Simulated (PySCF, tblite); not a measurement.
# C₃H₆: changes of charge

Wanted: changes of charge for C₃H₆ (`C1CC1`).

Computed with tblite 0.8.0 and PySCF 2.14.0 and routines of our own; the level stands in each step. Atoms count from 0.

**Experimental background.**

Q: What is known of its heat of combustion and formation?
A: Reference works give a combustion enthalpy of −2091.3 kJ/mol, with carbon dioxide gas and liquid water as products [4][5]; one of them refers it to 298.15 K [5]. A third compilation gives −499.89 kcal/mol from combustion calorimetry [6], which is the same to within about 0.3 kJ/mol after conversion. A calculation with gaseous water must allow for condensation, which makes the measured reaction more exothermic by roughly 44 kJ per mole of water. The compiled standard enthalpy of formation of the gas is 53.3 kJ/mol, and its standard entropy is 237.6 J/(K mol) [1].

Q: How long is the C–H bond?
A: A compiled value is 1.089 Å [2]. Anharmonic vibration makes an averaged C–H distance longer than the equilibrium one, typically by 0.01 to 0.02 Å, so a static optimisation should give a slightly shorter bond.

Q: How readily does it lose an electron or take up a proton?
A: The compiled first ionization energy is 9.86 eV [3]. It is adiabatic, so it is to be compared with the difference between the relaxed molecule and the relaxed cation, not with a vertical transition. The gas-phase proton affinity is compiled as 179.8 kcal/mol, on an older scale and for the cyclic protonated product, not a ring-opened cation [11].

Q: What does NMR show?
A: Compiled data put the ring protons at 0.2 ppm [9], well upfield of ordinary alkane CH₂ groups. The one-bond C–H coupling is 161.0 Hz [7]. Between protons, the geminal coupling is −4.3 Hz, and the vicinal couplings are 8.97 Hz (cis) and 5.58 Hz (trans) [8]; these were probably measured in the liquid or in solution, not in the gas.

Q: How polarisable is the molecule?
A: A reference work gives a mean static polarisability of 6.3 × 10⁻⁴⁰ C² m² J⁻¹, derived from the dielectric constant [10]. It includes the vibrational (atomic) polarisation, so a purely electronic calculation leaves out part of it.

Sources

[1] a printed reference work, on standard thermodynamic data of inorganic and organic substances
[2] a printed reference work, on semiempirical molecular orbital calculations of molecular geometries
[3] a printed reference work, on ionization energies and electron affinities of organic molecules
[4] a printed reference work, on combustion and vaporisation enthalpies of simple compounds
[5] a printed reference work, on standard thermochemical data of inorganic and organic substances
[6] a printed reference work, on heats of combustion of organic compounds
[7] a printed reference work, on carbon-13 NMR shifts and coupling constants
[8] a printed reference work, on proton NMR spin systems and coupling constants
[9] a printed reference work, on proton NMR shifts, units and azeotrope tables
[10] a printed reference work, on molecular polarisabilities and hyperpolarisabilities of small molecules
[11] a printed reference work, on ion-molecule reactions and isomeric ion reactivity

Compared below:

From a printed reference work, data compilation, for the gas of C3H6: ionisation energy 9.86 eV (adiabatic).

The results are compared with them further down.

## (1) The starting structure

9 atoms, charge 0, multiplicity 1; geometry from: start built from the parent or by distance geometry.

## (2) Geometry optimisation with GFN2-xTB

Job settings and geometry (Å):

```
{"job": {"kind": "relax", "xc": "GFN2-xTB", "basis": "xTB"}, "charge": 0, "multiplicity": 1}
C      0.852500     0.179100     0.066100
C     -0.315800    -0.780600    -0.214800
C     -0.567800     0.637400     0.140800
H      1.426700    -0.003800     0.946100
H      1.442100     0.460400    -0.811700
H     -0.476500    -1.141600    -1.238400
H     -0.416300    -1.512700     0.635100
H     -1.103300     0.799900     1.094300
H     -0.814400     1.373900    -0.667800
```

Started as:

```bash
$ OMP_NUM_THREADS=1 python redox_run.py task.json out
```

The driver reads the jobs from task.json and runs them one after another.

What it wrote:

```text
step      E/eV     max force
  0    -256.87604    1.512
  1    -256.97735    0.800
  2    -257.02043    0.511
  3    -257.03995    0.401
  4    -257.05566    0.372
  5    -257.06991    0.370
  6    -257.08302    0.359
  7    -257.08817    0.197
  8    -257.09074    0.153
  9    -257.09299    0.167
 10    -257.09500    0.122
 11    -257.09609    0.084
 12    -257.09664    0.076
 13    -257.09717    0.092
 14    -257.09777    0.082
 15    -257.09815    0.050
 16    -257.09828    0.020
 17    -257.09831    0.017
 18    -257.09833    0.014
 19    -257.09835    0.010
 20    -257.09837    0.008
```

Relaxation path:

| step | energy from step 0 (eV) | largest force (eV/Å) |
| --- | --- | --- |
| 0 | 0.0000 | 1.5115 |
| 1 | -0.1013 | 0.8000 |
| 2 | -0.1444 | 0.5106 |
| 3 | -0.1639 | 0.4008 |
| 4 | -0.1796 | 0.3715 |
| 5 | -0.1939 | 0.3700 |
| 6 | -0.2070 | 0.3592 |
| 7 | -0.2121 | 0.1972 |
| 8 | -0.2147 | 0.1528 |
| 9 | -0.2169 | 0.1668 |
| 10 | -0.2190 | 0.1224 |
| 11 | -0.2201 | 0.0839 |
| 12 | -0.2206 | 0.0761 |
| 13 | -0.2211 | 0.0916 |
| 14 | -0.2217 | 0.0823 |
| 15 | -0.2221 | 0.0501 |
| 16 | -0.2222 | 0.0203 |
| 17 | -0.2223 | 0.0167 |
| 18 | -0.2223 | 0.0139 |
| 19 | -0.2223 | 0.0103 |
| 20 | -0.2223 | 0.0083 |

Close pairs (by a distance rule), those that changed most:

| bond | before (Å) | after (Å) | change (Å) |
| --- | --- | --- | --- |
| C1–H6 | 1.126 | 1.079 | -0.047 |
| C2–H8 | 1.121 | 1.080 | -0.042 |
| C0–C1 | 1.538 | 1.496 | -0.042 |
| C2–H7 | 1.106 | 1.080 | -0.026 |
| C1–H5 | 1.097 | 1.079 | -0.018 |
| C0–H4 | 1.094 | 1.079 | -0.015 |
| C1–C2 | 1.483 | 1.497 | +0.013 |
| C0–H3 | 1.067 | 1.079 | +0.013 |

The next job starts from the end point, and lists it.

## (3) Harmonic vibrations with GFN2-xTB

Job settings and geometry (Å):

```
{"job": {"kind": "ir", "xc": "GFN2-xTB", "basis": "xTB"}, "charge": 0, "multiplicity": 1}
C      0.851606     0.151870     0.055303
C     -0.281916    -0.790162    -0.202546
C     -0.560574     0.642061     0.130561
H      1.406581     0.045538     0.974969
H      1.457632     0.464619    -0.781352
H     -0.451163    -1.122374    -1.215416
H     -0.503153    -1.540673     0.540907
H     -0.971995     0.871271     1.101989
H     -0.919895     1.289838    -0.654776
```

What it wrote:

```text
mode    cm-1     km/mol
  1     770.4      0.00
  2     770.5      0.00
  3     852.0      0.60
  4     979.3      5.27
  5     980.1      5.30
  6    1075.1      0.00
  7    1078.5      1.02
  8    1078.6      1.06
  9    1118.7      0.00
 10    1167.7      0.00
 11    1167.7      0.00
 12    1303.3      0.00
 13    1445.0      0.15
 14    1445.2      0.15
 15    1503.1      0.00
 16    3088.5     16.31
 17    3089.6      0.22
 18    3090.6     32.19
 19    3091.2      1.65
 20    3091.6     41.03
 21    3118.0    107.60
ZPE 211.168  H(298)-E 222.372  G(298)-E 151.893 kJ/mol  S 236.39 J/(mol K)
```

Which atoms move in the most intense modes:

| cm⁻¹ | km/mol | atoms |
| --- | --- | --- |
| 979 | 5.3 | C1 27 %, C0 25 %, C2 20 % |
| 980 | 5.3 | C2 28 %, C0 23 %, C1 21 % |
| 1079 | 1.1 | H7 25 %, H8 25 %, C2 19 % |
| 3088 | 16.3 | H8 47 %, H7 39 % |
| 3091 | 32.2 | H3 38 %, H4 37 % |
| 3091 | 1.6 | H6 38 %, H3 23 %, H4 15 %, H5 13 % |
| 3092 | 41.0 | H5 52 %, H6 27 %, H4 13 % |
| 3118 | 107.6 | H5 16 %, H6 16 %, H4 15 %, H3 15 % |

## (4) Optimising the geometry at PBE0-D3(BJ)/def2-SVP

Settings changed since step 3:

```diff
@@ -1,2 +1,2 @@
-{"job": {"kind": "ir", "xc": "GFN2-xTB", "basis": "xTB"}, "charge": 0, "multiplicity": 1}
+{"job": {"xc": "PBE0", "basis": "def2-SVP", "d3": "d3bj", "grid": 1, "kind": "geom"}, "charge": 0, "multiplicity": 1}
 C      0.851606     0.151870     0.055303
```

What it wrote:

```text
step   0  E = -117.66830485  max force = 0.009710
step   1  E = -117.66910407  max force = 0.002266
step   2  E = -117.66911225  max force = 0.000070
optimisation converged
```

Run time: 3.5 s. Hardware: 1 thread of Arm Neoverse V1, shared host.

Step by step:

| step | energy from step 0 (eV) | largest force component (eV/Å) |
| --- | --- | --- |
| 0 | 0.0000 | 0.4993 |
| 1 | -0.0217 | 0.1165 |
| 2 | -0.0220 | 0.0036 |

Distances of close pairs at the start and the end, largest changes first:

| bond | before (Å) | after (Å) | change (Å) |
| --- | --- | --- | --- |
| C1–H5 | 1.079 | 1.093 | +0.014 |
| C1–H6 | 1.079 | 1.093 | +0.014 |
| C0–H4 | 1.079 | 1.093 | +0.014 |
| C0–H3 | 1.079 | 1.093 | +0.014 |
| C2–H8 | 1.080 | 1.093 | +0.014 |
| C2–H7 | 1.080 | 1.093 | +0.014 |
| C0–C1 | 1.496 | 1.499 | +0.003 |
| C1–C2 | 1.497 | 1.499 | +0.003 |

The end geometry stands in the next job.

| at the end point | value |
| --- | --- |
| point group (found at 0.08 Å tolerance) | D3h |
| rotational constants (GHz, main isotopes) | 20.193, 20.192, 12.667 |
| dipole moment (D) | 0.00 |

## (5) Harmonic vibrations (C₃H₆): PBE0-D3(BJ)/def2-SVP

Job settings and geometry (Å):

```
{"job": {"xc": "PBE0", "basis": "def2-SVP", "d3": "d3bj", "grid": 2, "kind": "hessian"}, "charge": 0, "multiplicity": 1}
C      0.852465     0.156648     0.055403
C     -0.278432    -0.793974    -0.199922
C     -0.564613     0.640837     0.127307
H      1.411614     0.054970     0.989590
H      1.463588     0.472453    -0.794609
H     -0.446557    -1.132662    -1.225949
H     -0.498594    -1.550552     0.558238
H     -0.981672     0.872798     1.111160
H     -0.929689     1.290472    -0.672962
```

What it wrote:

```text
coarse grid: 6984 points
cycle   1  E = -117.6308073107  dE =  2.374e-01  |g| = 2.624e-01  |ddm| = 2.836e+00
cycle   2  E = -117.6279816101  dE =  2.826e-03  |g| = 2.956e-01  |ddm| = 5.390e-01
cycle   3  E = -117.6512980369  dE = -2.332e-02  |g| = 1.485e-02  |ddm| = 2.716e-01
cycle   4  E = -117.6513443607  dE = -4.632e-05  |g| = 2.631e-03  |ddm| = 1.636e-02
cycle   5  E = -117.6513460406  dE = -1.680e-06  |g| = 9.473e-05  |ddm| = 4.097e-03
final grid: 65856 points
cycle   6  E = -117.6691217494  dE = -1.442e-05  |g| = 5.956e-03  |ddm| = 1.658e-02
cycle   7  E = -117.6691185833  dE =  3.166e-06  |g| = 6.977e-03  |ddm| = 1.128e-02
cycle   8  E = -117.6691313379  dE = -1.275e-05  |g| = 1.118e-04  |ddm| = 6.096e-03
cycle   9  E = -117.6691313410  dE = -3.133e-09  |g| = 1.934e-05  |ddm| = 1.815e-04
cycle  10  E = -117.6691313411  dE = -7.736e-11  |g| = 4.556e-06  |ddm| = 2.609e-05
converged SCF energy = -117.6691313411

mode    cm-1
  1     735.6
  2     735.6
  3     851.1
  4     924.6
  5     924.7
  6    1061.0
  7    1061.0
  8    1081.0
  9    1142.8
 10    1194.9
 11    1194.9
 12    1245.2
 13    1438.9
 14    1439.0
 15    1513.9
 16    3148.6
 17    3148.7
 18    3157.6
 19    3240.6
 20    3240.7
 21    3255.1
ZPE 213.748  H(298)-E 225.063  G(298)-E 154.404 kJ/mol  S 236.99 J/(mol K)
```

It took 36 s on 1 thread of Arm Neoverse V1, shared host; peak memory 1.1 GiB.

Zero-point energy 213.75 kJ/mol (xTB gave 211.17).

## (6) Single point (C₃H₆): wB97X-D3(BJ)/ma-def2-TZVP

Geometry: PBE0-D3(BJ)/def2-SVP.

Settings changed since step 5:

```diff
@@ -1,2 +1,2 @@
-{"job": {"xc": "PBE0", "basis": "def2-SVP", "d3": "d3bj", "grid": 2, "kind": "hessian"}, "charge": 0, "multiplicity": 1}
+{"job": {"kind": "sp", "xc": "wB97X", "basis": "ma-def2-TZVP", "d3": "d3bj", "grid": 2}, "charge": 0, "multiplicity": 1}
 C      0.852465     0.156648     0.055403
```

What it wrote:

```text
coarse grid: 6984 points
cycle   1  E = -118.0083186842  dE =  4.219e-01  |g| = 1.636e-01  |ddm| = 1.912e+00
cycle   2  E = -118.0155019997  dE = -7.183e-03  |g| = 6.938e-02  |ddm| = 1.926e-01
cycle   3  E = -118.0165328208  dE = -1.031e-03  |g| = 2.982e-02  |ddm| = 6.890e-02
cycle   4  E = -118.0167530442  dE = -2.202e-04  |g| = 1.845e-03  |ddm| = 3.040e-02
cycle   5  E = -118.0167543893  dE = -1.345e-06  |g| = 3.006e-04  |ddm| = 6.181e-03
final grid: 65856 points
cycle   6  E = -118.0066917888  dE = -2.777e-05  |g| = 2.334e-03  |ddm| = 2.936e-02
cycle   7  E = -118.0066925894  dE = -8.006e-07  |g| = 1.667e-03  |ddm| = 3.321e-03
cycle   8  E = -118.0066932159  dE = -6.265e-07  |g| = 1.360e-04  |ddm| = 1.240e-03
cycle   9  E = -118.0066932247  dE = -8.792e-09  |g| = 2.169e-05  |ddm| = 2.713e-04
converged SCF energy = -118.0066932247
```

Run time: 2.6 s. Hardware: 1 thread of Arm Neoverse V1, shared host; peak memory 0.55 GiB.

## (7) Single point (C3H6+ (doublet)): wB97X-D3(BJ)/ma-def2-TZVP

Geometry: PBE0-D3(BJ)/def2-SVP, that of another charge or spin state.

Settings changed since step 6:

```diff
@@ -1,2 +1,2 @@
-{"job": {"kind": "sp", "xc": "wB97X", "basis": "ma-def2-TZVP", "d3": "d3bj", "grid": 2}, "charge": 0, "multiplicity": 1}
+{"job": {"kind": "sp", "xc": "wB97X", "basis": "ma-def2-TZVP", "d3": "d3bj", "grid": 2}, "charge": 1, "multiplicity": 2}
 C      0.852465     0.156648     0.055403
```

What it wrote:

```text
final grid: 65856 points
cycle   1  E = -117.5804499243  dE = -3.091e-02  |g| = 2.311e-01  |ddm| = 3.871e-01
cycle   2  E = -117.5916521186  dE = -1.120e-02  |g| = 1.692e-01  |ddm| = 2.560e-01
cycle   3  E = -117.6049970790  dE = -1.334e-02  |g| = 1.030e-02  |ddm| = 1.115e-01
cycle   4  E = -117.6050702083  dE = -7.313e-05  |g| = 4.906e-03  |ddm| = 9.952e-03
cycle   5  E = -117.6050965420  dE = -2.633e-05  |g| = 1.366e-03  |ddm| = 7.030e-03
cycle   6  E = -117.6051010981  dE = -4.556e-06  |g| = 4.110e-04  |ddm| = 3.138e-03
cycle   7  E = -117.6051014619  dE = -3.638e-07  |g| = 1.435e-04  |ddm| = 1.034e-03
cycle   8  E = -117.6051015116  dE = -4.967e-08  |g| = 9.876e-05  |ddm| = 2.789e-04
cycle   9  E = -117.6051015425  dE = -3.090e-08  |g| = 7.097e-05  |ddm| = 1.645e-04
cycle  10  E = -117.6051015833  dE = -4.075e-08  |g| = 7.002e-05  |ddm| = 2.188e-04
cycle  11  E = -117.6051016323  dE = -4.903e-08  |g| = 6.924e-05  |ddm| = 2.652e-04
cycle  12  E = -117.6051017198  dE = -8.749e-08  |g| = 6.833e-05  |ddm| = 4.778e-04
cycle  13  E = -117.6051019040  dE = -1.842e-07  |g| = 6.681e-05  |ddm| = 1.026e-03
cycle  14  E = -117.6051029127  dE = -1.009e-06  |g| = 6.126e-05  |ddm| = 6.206e-03
cycle  15  E = -117.6051036721  dE = -7.595e-07  |g| = 5.373e-05  |ddm| = 5.653e-03
cycle  16  E = -117.6051047556  dE = -1.084e-06  |g| = 1.239e-04  |ddm| = 1.193e-02
cycle  17  E = -117.6051048904  dE = -1.348e-07  |g| = 2.189e-04  |ddm| = 2.773e-03
cycle  18  E = -117.6051050900  dE = -1.996e-07  |g| = 3.317e-04  |ddm| = 9.334e-03
cycle  19  E = -117.6051051231  dE = -3.309e-08  |g| = 1.410e-04  |ddm| = 2.360e-03
cycle  20  E = -117.6051051426  dE = -1.951e-08  |g| = 1.398e-04  |ddm| = 3.109e-03
cycle  21  E = -117.6051051539  dE = -1.127e-08  |g| = 1.344e-05  |ddm| = 1.648e-04
cycle  22  E = -117.6051051541  dE = -2.155e-10  |g| = 1.406e-05  |ddm| = 9.556e-05
converged SCF energy = -117.6051051541
```

Run time: 12 s. Hardware: 1 thread of Arm Neoverse V1, shared host; peak memory 0.57 GiB.

## (8) Relaxing the molecule with GFN2-xTB

This step treats C₃H₆+ (doublet).

Job settings and geometry (Å):

```
{"job": {"kind": "relax", "xc": "GFN2-xTB", "basis": "xTB"}, "charge": 1, "multiplicity": 2}
C      0.868700     0.150500     0.050100
C     -0.289200    -0.785300    -0.222900
C     -0.547200     0.633200     0.130500
H      1.409100     0.069600     0.969000
H      1.460400     0.468600    -0.783300
H     -0.457600    -1.134400    -1.234700
H     -0.498200    -1.544700     0.547200
H     -0.970200     0.881800     1.116200
H     -0.920700     1.283600    -0.674200
```

What it wrote:

```text
step      E/eV     max force
  0    -241.89784    0.958
  1    -241.94200    1.150
  2    -241.29992    4.934
  3    -242.02499    0.687
  4    -242.03407    0.439
  5    -242.04690    0.465
  6    -242.06481    0.729
  7    -242.07344    0.396
  8    -242.07849    0.159
  9    -242.08030    0.157
 10    -242.08322    0.217
 11    -242.08524    0.178
 12    -242.08717    0.138
 13    -242.08882    0.168
 14    -242.09179    0.286
 15    -242.09569    0.361
 16    -242.10093    0.357
 17    -242.10711    0.287
 18    -242.11114    0.168
 19    -242.11377    0.229
 20    -242.11586    0.168
 21    -242.11761    0.155
 22    -242.11879    0.133
 23    -242.11935    0.068
 24    -242.11957    0.042
 25    -242.11970    0.041
 26    -242.11987    0.041
 27    -242.11998    0.032
 28    -242.12005    0.020
 29    -242.12008    0.021
 30    -242.12011    0.017
 31    -242.12013    0.013
 32    -242.12015    0.014
 33    -242.12016    0.012
 34    -242.12017    0.011
 35    -242.12017    0.009
```

Step by step: (not every step is listed) (the energy doesn't fall at every step)

| step | energy from step 0 (eV) | largest force (eV/Å) |
| --- | --- | --- |
| 0 | 0.0000 | 0.9585 |
| 1 | -0.0442 | 1.1495 |
| 2 | 0.5979 | 4.9343 |
| 3 | -0.1272 | 0.6869 |
| 4 | -0.1362 | 0.4388 |
| 5 | -0.1491 | 0.4646 |
| 6 | -0.1670 | 0.7291 |
| 7 | -0.1756 | 0.3959 |
| 8 | -0.1806 | 0.1591 |
| 10 | -0.1854 | 0.2167 |
| 12 | -0.1893 | 0.1382 |
| 14 | -0.1940 | 0.2863 |
| 16 | -0.2031 | 0.3570 |
| 18 | -0.2133 | 0.1684 |
| 20 | -0.2180 | 0.1681 |
| 22 | -0.2209 | 0.1330 |
| 24 | -0.2217 | 0.0420 |
| 26 | -0.2220 | 0.0415 |
| 28 | -0.2222 | 0.0205 |
| 30 | -0.2223 | 0.0168 |
| 31 | -0.2223 | 0.0127 |
| 32 | -0.2223 | 0.0141 |
| 33 | -0.2223 | 0.0119 |
| 34 | -0.2223 | 0.0115 |
| 35 | -0.2223 | 0.0093 |

Close pairs (by a distance rule), those that changed most:

| bond | before (Å) | after (Å) | change (Å) |
| --- | --- | --- | --- |
| C0–C1 | 1.514 | 1.644 | +0.131 |
| C0–C2 | 1.498 | 1.468 | -0.030 |
| C1–H6 | 1.102 | 1.083 | -0.018 |
| C2–H7 | 1.101 | 1.084 | -0.017 |
| C0–H3 | 1.069 | 1.085 | +0.016 |
| C0–H4 | 1.070 | 1.086 | +0.016 |
| C1–C2 | 1.484 | 1.470 | -0.014 |
| C2–H8 | 1.100 | 1.101 | +0.001 |

The end geometry stands in the next job.

## (9) Vibrational analysis with GFN2-xTB

Job settings and geometry (Å):

```
{"job": {"kind": "ir", "xc": "GFN2-xTB", "basis": "xTB"}, "charge": 1, "multiplicity": 2}
C      0.868427     0.244818     0.071025
C     -0.372048    -0.793403    -0.223109
C     -0.549291     0.609822     0.177931
H      1.462889     0.215018     0.978454
H      1.458466     0.316912    -0.837810
H     -0.374123    -1.101207    -1.261227
H     -0.577255    -1.585073     0.487442
H     -0.966966     0.857933     1.147184
H     -0.894865     1.258157    -0.641993
```

What it wrote:

```text
mode    cm-1     km/mol
  1      38.0    246.59
  2     445.0    129.58
  3     633.2     16.58
  4     684.2     53.74
  5     807.7     26.77
  6     818.9      7.50
  7     943.7     66.85
  8     989.9     17.79
  9    1017.5     12.02
 10    1044.0      5.86
 11    1124.7      7.35
 12    1216.5     13.67
 13    1291.6     54.53
 14    1348.6     35.94
 15    1399.3      3.01
 16    2827.5    143.73
 17    3001.4     78.86
 18    3039.1     20.54
 19    3047.1     26.87
 20    3063.1     10.12
 21    3079.2     35.56
ZPE 190.567  H(298)-E 205.092  G(298)-E 122.038 kJ/mol  S 278.57 J/(mol K)
```

Which atoms move in the most intense modes:

| cm⁻¹ | km/mol | atoms |
| --- | --- | --- |
| 38 | 246.6 | H6 30 %, H4 25 %, H5 23 %, H3 14 % |
| 445 | 129.6 | H8 43 %, C2 23 %, C0 10 % |
| 684 | 53.7 | H6 24 %, H3 19 %, H4 15 %, H5 15 % |
| 944 | 66.8 | H4 24 %, H3 24 %, H5 21 %, H6 13 % |
| 1292 | 54.5 | C2 38 %, H7 11 %, H4 10 %, H3 10 % |
| 1349 | 35.9 | H3 30 %, H4 28 %, H5 15 %, H6 13 % |
| 2828 | 143.7 | H8 93 % |
| 3001 | 78.9 | H4 84 % |

## (10) Relaxing the molecule at PBE0-D3(BJ)/def2-SVP

This step treats C₃H₆+ (doublet).

Settings changed since step 9:

```diff
@@ -1,2 +1,2 @@
-{"job": {"kind": "ir", "xc": "GFN2-xTB", "basis": "xTB"}, "charge": 1, "multiplicity": 2}
+{"job": {"xc": "PBE0", "basis": "def2-SVP", "d3": "d3bj", "grid": 1, "kind": "geom"}, "charge": 1, "multiplicity": 2}
 C      0.868427     0.244818     0.071025
```

What it wrote:

```text
step   0  E = -117.29498281  max force = 0.041121
step   1  E = -117.30396840  max force = 0.012448
step   2  E = -117.30579698  max force = 0.007063
step   3  E = -117.30586474  max force = 0.008918
step   4  E = -117.30625778  max force = 0.001982
step   5  E = -117.30622671  max force = 0.002648
step   6  E = -117.30631644  max force = 0.000490
step   7  E = -117.30632207  max force = 0.000137
optimisation converged
```

It took 15 s on 1 thread of Arm Neoverse V1, shared host.

Relaxation path:

| step | energy from step 0 (eV) | largest force component (eV/Å) |
| --- | --- | --- |
| 0 | 0.0000 | 2.1145 |
| 1 | -0.2445 | 0.6401 |
| 2 | -0.2943 | 0.3632 |
| 3 | -0.2961 | 0.4586 |
| 4 | -0.3068 | 0.1019 |
| 5 | -0.3060 | 0.1362 |
| 6 | -0.3084 | 0.0252 |
| 7 | -0.3086 | 0.0070 |

Distances of close pairs at the start and the end, largest changes first:

| bond | before (Å) | after (Å) | change (Å) |
| --- | --- | --- | --- |
| C0–C1 | 1.644 | 1.830 | +0.186 |
| C2–H7 | 1.084 | 1.099 | +0.015 |
| C1–H5 | 1.083 | 1.096 | +0.013 |
| C1–H6 | 1.083 | 1.096 | +0.013 |
| C0–H3 | 1.085 | 1.096 | +0.011 |
| C0–H4 | 1.086 | 1.096 | +0.010 |
| C0–C2 | 1.468 | 1.471 | +0.003 |
| C2–H8 | 1.101 | 1.099 | -0.002 |

The final coordinates are the input of the step that follows.

| at the end point | value |
| --- | --- |
| point group (found at 0.08 Å tolerance) | C2v |
| rotational constants (GHz, main isotopes) | 22.748, 15.742, 11.564 |
| ⟨S²⟩ | 0.759 |

[end of part 1 of 2]
